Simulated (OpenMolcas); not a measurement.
**P2 (diphosphorus): levels of theory compared**

We compute a comparison of 6 runs (HF/STO-3G, HF/def2-SVP, MP2/STO-3G, MP2/def2-SVP, CISD/6-311+G**, CCSD(T)/def2-TZVP) of P2 (diphosphorus). 

The calculation is run with OpenMolcas 26.06.

4 further runs of the same task are left out: 1 that didn't finish, 3 set aside as unsound or not needed.

**What is known from experiment.**

Diphosphorus, P₂: measured properties of the free molecule

All the values here are for P₂ in the gas and are taken from reference works.

Spectroscopy gives the geometry and the vibration of the molecule in its electronic ground state, X ¹Σg⁺. Ultraviolet spectroscopy puts the equilibrium P–P distance at 1.8931 Å [8]. Other compiled equilibrium distances are 1.8939 Å [5] and 1.89 Å [7], so the two more closely quoted lengths differ by 0.0008 Å. The harmonic vibrational constant ωₑ is given as 780.89 cm⁻¹ [5] and 780.8 cm⁻¹ [7]. Both are harmonic constants, to be compared with a calculated harmonic frequency; the observed fundamental lies a few cm⁻¹ lower because the bond is anharmonic.

Ionisation of the neutral molecule requires 10.53 eV [9] or 10.56 eV [7], a difference of 0.03 eV.

For dissociation into two phosphorus atoms, the energy D₀ of the ground state is 5.031 eV [5]. A second compilation gives a dissociation energy of 5.03 eV [6], and a third gives a P–P bond energy of 117 kcal/mol [4], or about 5.1 eV. D₀ is counted from the lowest vibrational level, so the well depth from a static calculation has to be reduced by the zero-point energy, about 0.05 eV, before the two are compared.

Thermochemical data give the enthalpy of formation of the gas from white phosphorus. The compiled values are 144.0 ± 2 kJ/mol at 298.15 K [3] and 143.65 ± 2.1 kJ/mol [1], which agree well within their uncertainties. An older value, 33.82 kcal/mol at 298.15 K [2], is lower by roughly 2 kJ/mol. White phosphorus is not the most stable form of the element, and a calculation that takes black phosphorus as its reference should give a larger enthalpy of formation.

Sources

[1] a printed reference work, on standard thermodynamic properties of minerals and elements
[2] a printed reference work, on heats and free energies of formation of compounds
[3] a printed reference work, on standard thermochemical values of elements and compounds
[4] a printed reference work, on lone pairs, electronegativity and diatomic bond energies
[5] a printed reference work, on spectroscopic constants of diatomic molecules
[6] a printed reference work, on electron affinities and diatomic molecule dissociation energies
[7] a printed reference work, on atomic polarizabilities and spectroscopic constants of diatomic molecules
[8] a printed reference work, on gas-phase molecular structures of inorganic molecules
[9] a printed reference work, on ionic radii, ionisation potentials and electron affinities

This is context; the session makes no direct comparison.

## (1) The system as given

P2 has 2 atoms, charge 0, and is taken as a singlet. As SMILES, `P#P`. The bond length is the measured one.

Bond lengths: P1–P2 1.893 Å.

## (2) Energy and forces at HF/STO-3G (run 1)

The input, coord.xyz:

```xyz
2

P      0.000000     0.000000     0.000000
P      0.000000     0.000000     1.893400
```

The input, test.inp:

```
&GATEWAY
BasLib=$CurrDir
Coord=coord.xyz
Basis=STO-3G
Group=NoSym
&SEWARD
&SCF
Thresholds=1e-10 1e-07 1e-07 1e-05
PrOrbitals=1 2
&ALASKA
```

The basis set STO-3G is read from a file made from the Basis Set Exchange's data (not shown).

On the command line:

```sh
export MOLCAS_MEM=1860
pymolcas test.inp > test.log
```

The log of the run:

```text
--- Start Module: gateway ---
[...]
--- Stop Module: gateway /rc=_RC_ALL_IS_WELL_ ---
[...]
      Basis functions           18
[...]
--- Start Module: scf ---
[...]
       Convergence after   7 Iterations
[...]
::    Total SCF energy                               -673.7559095742
[...]
      Total spin, S                                     0.0000000000
[...]
      Total electronic charge=   30.000000
      Total            charge=   -0.000000
[...]
      Dipole Moment (debye):
      Origin of the operator (angstrom)=    0.0000    0.0000    0.9467
                   X= -1.2193E-16               Y= -6.2207E-16               Z= -1.0480E-13           Total=  1.0480E-13
      Quadrupole Moment (debye*angstrom):
[...]
--- Stop Module: scf /rc=_RC_ALL_IS_WELL_ ---
--- Start Module: alaska ---
[...]
 *              Molecular gradients               *
 **************************************************
  Irreducible representation: a
 ------------------------------------------------------------------------------------------
                              X                       Y                       Z
 ------------------------------------------------------------------------------------------
  P1               -8.67112581917452E-17   -3.53262147869605E-17   -9.37627578453650E-02
  P2                8.67112581917452E-17    3.53262147869601E-17    9.37627578453650E-02
 ------------------------------------------------------------------------------------------
--- Stop Module: alaska /rc=_RC_ALL_IS_WELL_ ---
[...]
```

It took 1.8 s on 1 thread of Arm Neoverse V1, shared host; peak memory 0.37 GiB.

## (3) Energy and gradient at HF/def2-SVP (run 2)

The input, job.input:

```
&GATEWAY
BasLib=$CurrDir
Coord
2
angstrom
P        0.000000       0.000000       0.000000
P        0.000000       0.000000       1.893400
Basis=def2-SVP
Group=NoSym
&SEWARD
&SCF
Thresholds=1e-10 1e-07 1e-07 1e-05
PrOrbitals=0
&ALASKA
```

The basis set def2-SVP is read from a file made from the Basis Set Exchange's data (not shown).

On the command line:

```sh
export MOLCAS_MEM=1860
pymolcas job.input > job.log
```

The log of the run:

```text
--- Start Module: gateway ---
[...]
--- Stop Module: gateway /rc=_RC_ALL_IS_WELL_ ---
[...]
      Basis functions           36
[...]
--- Start Module: scf ---
[...]
       Convergence after  10 Iterations
[...]
::    Total SCF energy                               -681.2453011853
[...]
      Total spin, S                                     0.0000000000
[...]
      Total electronic charge=   30.000000
      Total            charge=   -0.000000
[...]
      Dipole Moment (debye):
      Origin of the operator (angstrom)=    0.0000    0.0000    0.9467
                   X=  7.2929E-16               Y= -1.5112E-15               Z= -2.0374E-13           Total=  2.0375E-13
      Quadrupole Moment (debye*angstrom):
[...]
--- Stop Module: scf /rc=_RC_ALL_IS_WELL_ ---
--- Start Module: alaska ---
[...]
 *              Molecular gradients               *
 **************************************************
  Irreducible representation: a
 ------------------------------------------------------------------------------------------
                              X                       Y                       Z
 ------------------------------------------------------------------------------------------
  P1                3.07613140056711E-17    7.34115479017263E-16   -3.20591505879690E-02
  P2               -3.07613140056707E-17   -7.34115479017263E-16    3.20591505879761E-02
 ------------------------------------------------------------------------------------------
--- Stop Module: alaska /rc=_RC_ALL_IS_WELL_ ---
[...]
```

Wall time 1.9 s (1 thread of Arm Neoverse V1, shared host); peak memory 0.37 GiB.

Runs 3 to 4 aren't shown in full; the table further down has their settings and results.

## (4) A single-point energy at CISD/6-311+G(d,p) (run 5)

The input, struct.xyz:

```xyz
2

P      0.000000     0.000000     0.000000
P      0.000000     0.000000     1.893400
```

The input, job.input:

```
&GATEWAY
  BASLIB = $CurrDir
  COORD = struct.xyz
  BASIS = 6-311pGss
  GROUP = NoSym

&SEWARD

&SCF
  PRORBITALS = 1 2

&MOTRA
  FROZEN = 10

&GUGA
  ELECTRONS = 10
  SPIN = 1
  INACTIVE = 5
  ACTIVE = 0
  CIALL = 1

&CPF
  SDCI
```

The basis set 6-311+G** is read from a file made from the Basis Set Exchange's data (not shown).

On the command line:

```sh
export MOLCAS_MEM=1860
pymolcas job.input > job.log
```

The log of the run:

```text
--- Start Module: gateway ---
[...]
--- Stop Module: gateway /rc=_RC_ALL_IS_WELL_ ---
[...]
      Basis functions           60
[...]
       Convergence after   9 Iterations
[...]
::    Total SCF energy                               -681.4627421717
[...]
      Total spin, S                                     0.0000000000
[...]
      *** WARNING: Default frozen orbitals is overwritten by user input.
      *** Default values:  10
[...]
--- Start Module: guga ---
[...]
--- Stop Module: guga /rc=_RC_ALL_IS_WELL_ ---
--- Start Module: cpf ---
[...]
      Active orbitals                            0       0
[...]
      Spin quantum number                      0.0
[...]
     FINAL CI ENERGY          -681.68258371
     FINAL CORRELATION ENERGY   -0.21984154  REFERENCE ENERGY    -681.46274217
[...]
     REL. CI ENERGY           -681.68258371
[...]
      Total electronic charge=   30.000000
      Total            charge=   -0.000000
[...]
      Dipole Moment (debye):
      Origin of the operator (angstrom)=    0.0000    0.0000    0.9467
                   X= -7.5620E-16               Y= -3.1696E-16               Z= -4.3292E-13           Total=  4.3292E-13
      Quadrupole Moment (debye*angstrom):
[...]
--- Stop Module: cpf /rc=_RC_ALL_IS_WELL_ ---
[...]
```

Run time: 2.6 s. Hardware: 1 thread of Arm Neoverse V1, shared host; peak memory 0.39 GiB.

## (5) A single-point energy at CCSD(T)/def2-TZVP (run 6)

The input, mol.input:

```
>>> EXPORT MOLCAS_PRINT=2
&GATEWAY
BasLib = $CurrDir
Coord
2
bohr
P      0.00000000     0.00000000     0.00000000
P      0.00000000     0.00000000     3.57800744
Basis = def2-TZVP
Group = NoSym
&SEWARD
&SCF
Thresholds = 1e-10 1e-07 1e-07 1e-05
PrOrbitals = 0
&RASSCF
FileOrb = $Project.ScfOrb
Spin = 1
Nactel = 0 0 0
Inactive = 15
Ras2 = 0
OutOrbitals = Canonical
OrbListing = Few
&MOTRA
JobIph
Frozen = 10
&CCSDT
CCT
Triples = 2
Iterations = 80
Accuracy = 1e-08
Extrapolation = 5 4
```

The basis set def2-TZVP is read from a file made from the Basis Set Exchange's data (not shown).

On the command line:

```sh
export MOLCAS_MEM=1860
pymolcas mol.input > mol.log
```

The log of the run:

```text
--- Start Module: gateway ---
[...]
--- Stop Module: gateway /rc=_RC_ALL_IS_WELL_ ---
[...]
      Basis functions           74
[...]
       Convergence after  12 Iterations
[...]
::    Total SCF energy                               -681.4799796419
[...]
      Total spin, S                                     0.0000000000
[...]
      Number of active orbitals                  0
[...]
      Spin quantum number                      0.0
[...]
      Active orbitals                            0
[...]
      Number of CSFs                             1
[...]
      Number of root(s) required                 1
[...]
      Convergence after  4 iterations
[...]
      Natural orbitals and occupation numbers for root  1
      ************************************************************************************************************************
      *                                                    Final results                                                     *
      ************************************************************************************************************************
[...]
::    RASSCF root number  1 Total energy:   -681.47997964
[...]
      Total electronic charge=   30.000000
      Total            charge=   -0.000000
[...]
      Dipole Moment (debye):
      Origin of the operator (angstrom)=    0.0000    0.0000    0.9467
                   X=  5.7009E-16               Y= -1.9744E-15               Z= -1.6931E-14           Total=  1.7056E-14
      Quadrupole Moment (debye*angstrom):
[...]
--- Start Module: motra ---
[...]
      *** WARNING: Default frozen orbitals is overwritten by user input.
      *** Default values:  10
[...]
--- Stop Module: motra /rc=_RC_ALL_IS_WELL_ ---
--- Start Module: ccsdt ---
[...]
      Convergence after                    15  Iterations
      Total energy (diff) :    -681.77220967      -0.00000000
[...]
 METHOD                       : CCSD+T(CCSD)+<T3(1)WT1> = CCSD(T)
[...]
       CCSD     =      -681.7722096691256
[...]
--- Stop Module: ccsdt /rc=_RC_ALL_IS_WELL_ ---
[...]
```

Run time: 8.4 s. Hardware: 1 thread of Arm Neoverse V1, shared host; peak memory 0.43 GiB.

## (6) Overview of the runs

```tsv
run	level	task	frozen core orbitals	energy (Eh)	dipole moment (D) of the reference	HOMO energy (eV)	LUMO energy (eV)	wall time
1	HF/STO-3G	gradient	–	-673.755910	0.00	-5.77	6.32	1.8 s
2	HF/def2-SVP	gradient	–	-681.245301	0.00	-10.06	0.87	1.9 s
3	MP2/STO-3G	energy	10	-673.910820	0.00	-5.77	6.32	1.6 s
4	MP2/def2-SVP	energy	10	-681.469628	0.00	-10.06	0.87	1.8 s
5	CISD/6-311+G**	energy	10	-681.682584	0.00	-10.20	0.29	2.6 s
6	CCSD(T)/def2-TZVP	energy	10	-681.793583	0.00	-10.06	0.63	8.4 s
```

## (7) Results

```
                                           quantity          value
                                run 6: total energy  -681.79358 Eh
          run 6: dipole moment (mean-field density)         0.00 D
         run 6: HOMO energy (Hartree–Fock orbitals)      -10.06 eV
         run 6: LUMO energy (Hartree–Fock orbitals)        0.63 eV
       run 6: HOMO–LUMO gap (Hartree–Fock orbitals)       10.69 eV
run 6: correlation energy (10 core orbitals frozen)     -313.6 mEh
                              run 6: (T) correction     -21.37 mEh
```

In runs 1, 3 the basis is minimal, so the values are rough. All runs together took 18 s, the longest 8.4 s.
